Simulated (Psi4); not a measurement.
# NaF (SMILES [F][Na]) at MP2/cc-pCVTZ (density fitting, density fitting for correlation, sweep point 4)

We compute a geometry optimisation of NaF. 

Program for the calculation: Psi4 1.11.

5 further runs of the same task are left out: 5 set aside as unsound or not needed.

### Step 1. The structure to begin with

The species is NaF (2 atoms), meant as a singlet with charge 0. SMILES: `[F][Na]`. The shape is that of a PBE0-D4/def2-TZVP optimisation. The run starts from this shape.

Bond lengths: F1–Na2 1.922 Å.

### Step 2. A geometry optimisation at MP2/cc-pCVTZ (density fitting, density fitting for correlation, sweep point 4)

Contents of calc.inp:

```
memory 1.6 GB

molecule system {
  0 1
  F     -1.51952878     0.45372324    -0.79822032
  Na     1.57527570    -0.56748476     0.80596819
  units au
  symmetry c1
}

set {
  basis           cc-pCVTZ
  puream          true
  scf_type        df
  num_frozen_docc 0
  g_convergence   gau_tight
  geom_maxiter    50
}

e_tot, wfn = optimize('mp2', return_wfn=True)
print_variables()
```

The run is started by

```sh
$ psi4 -i calc.inp -o calc.out -n 1
```

**Question.** What will come out? Wanted: total energy at the end; correlation energy; bond length.

**Answer.** As computed:

Level: MP2/cc-pCVTZ (density fitting, density fitting for correlation, sweep point 4).

```
               quantity          value
total energy at the end  -261.99535 Eh
     correlation energy     -626.3 mEh
            bond length        1.932 Å
```

At the final geometry: Bond lengths: F1–Na2 1.932 Å. The optimisation took 4 steps and changed the energy by -0.001 eV.

**Sources of the measured values.**

All values here are compiled ones from reference works and refer to the gas-phase monomer, not to the rock-salt crystal, where the Na–F distance is much longer, nor to the dimer Na₂F₂, which is also present in the vapour. They serve as general benchmarks rather than fine tests.

Structural measurements give the equilibrium Na–F distance, listed as 192.6 pm [2] and as 1.93 Å [1]; the second agrees with the first after rounding.

Vibrational spectroscopy gives a harmonic stretching wavenumber of 536 cm⁻¹ for the gas-phase molecule [7]. Another compilation has 536.1 cm⁻¹ and calls it the fundamental [2], but this too is most probably the harmonic constant. The distinction matters for a calculation, because anharmonicity places the fundamental of NaF below its harmonic wavenumber by roughly 7 cm⁻¹, far more than the last digit quoted.

Electrical measurements give the dipole moment, which is large, as expected for a strongly ionic molecule. The compiled magnitudes are 8.12 D [1] and 8.16 D [6], with a further entry of 27.22 × 10⁻³⁰ C m [2], which is equivalent to the higher of the two. The difference of 0.04 D, or about half a per cent, is probably not scatter: the lower value appears to refer to the equilibrium distance and the higher to the vibrational ground state.

Thermochemical data give the enthalpy of formation of the gas from the elements as −69.2 kcal/mol at 298.15 K [8]; this is an old compiled value. For the energy needed to break the bond, the tabulated figures are 113.9 kcal/mol [4], 114.5 kcal/mol [5] and 115 kcal/mol [3]. These three span 1.1 kcal/mol, or about one per cent of the bond energy.

Sources

[1] a printed reference work, on thermodynamic properties and molecular dipole moments tables
[2] a printed reference work, on ionic bonding in gas-phase alkali halide molecules
[3] a printed reference work, on lone pairs, electronegativity and diatomic bond energies
[4] a printed reference work, on bonding in heteronuclear diatomic molecules
[5] a printed reference work, on polar covalence and bond energies of gaseous halides
[6] a printed reference work, on bond lengths and dipole moments of small molecules
[7] a printed reference work, on vibrational frequencies versus valence and coordination number
[8] a printed reference work, on thermodynamic tables of gaseous halides and elements

Timing: the Psi4 run behind this (2 atoms in its input) took 16 s on one thread of Intel Xeon Platinum 8375C (Ice Lake). The host was shared with other jobs.
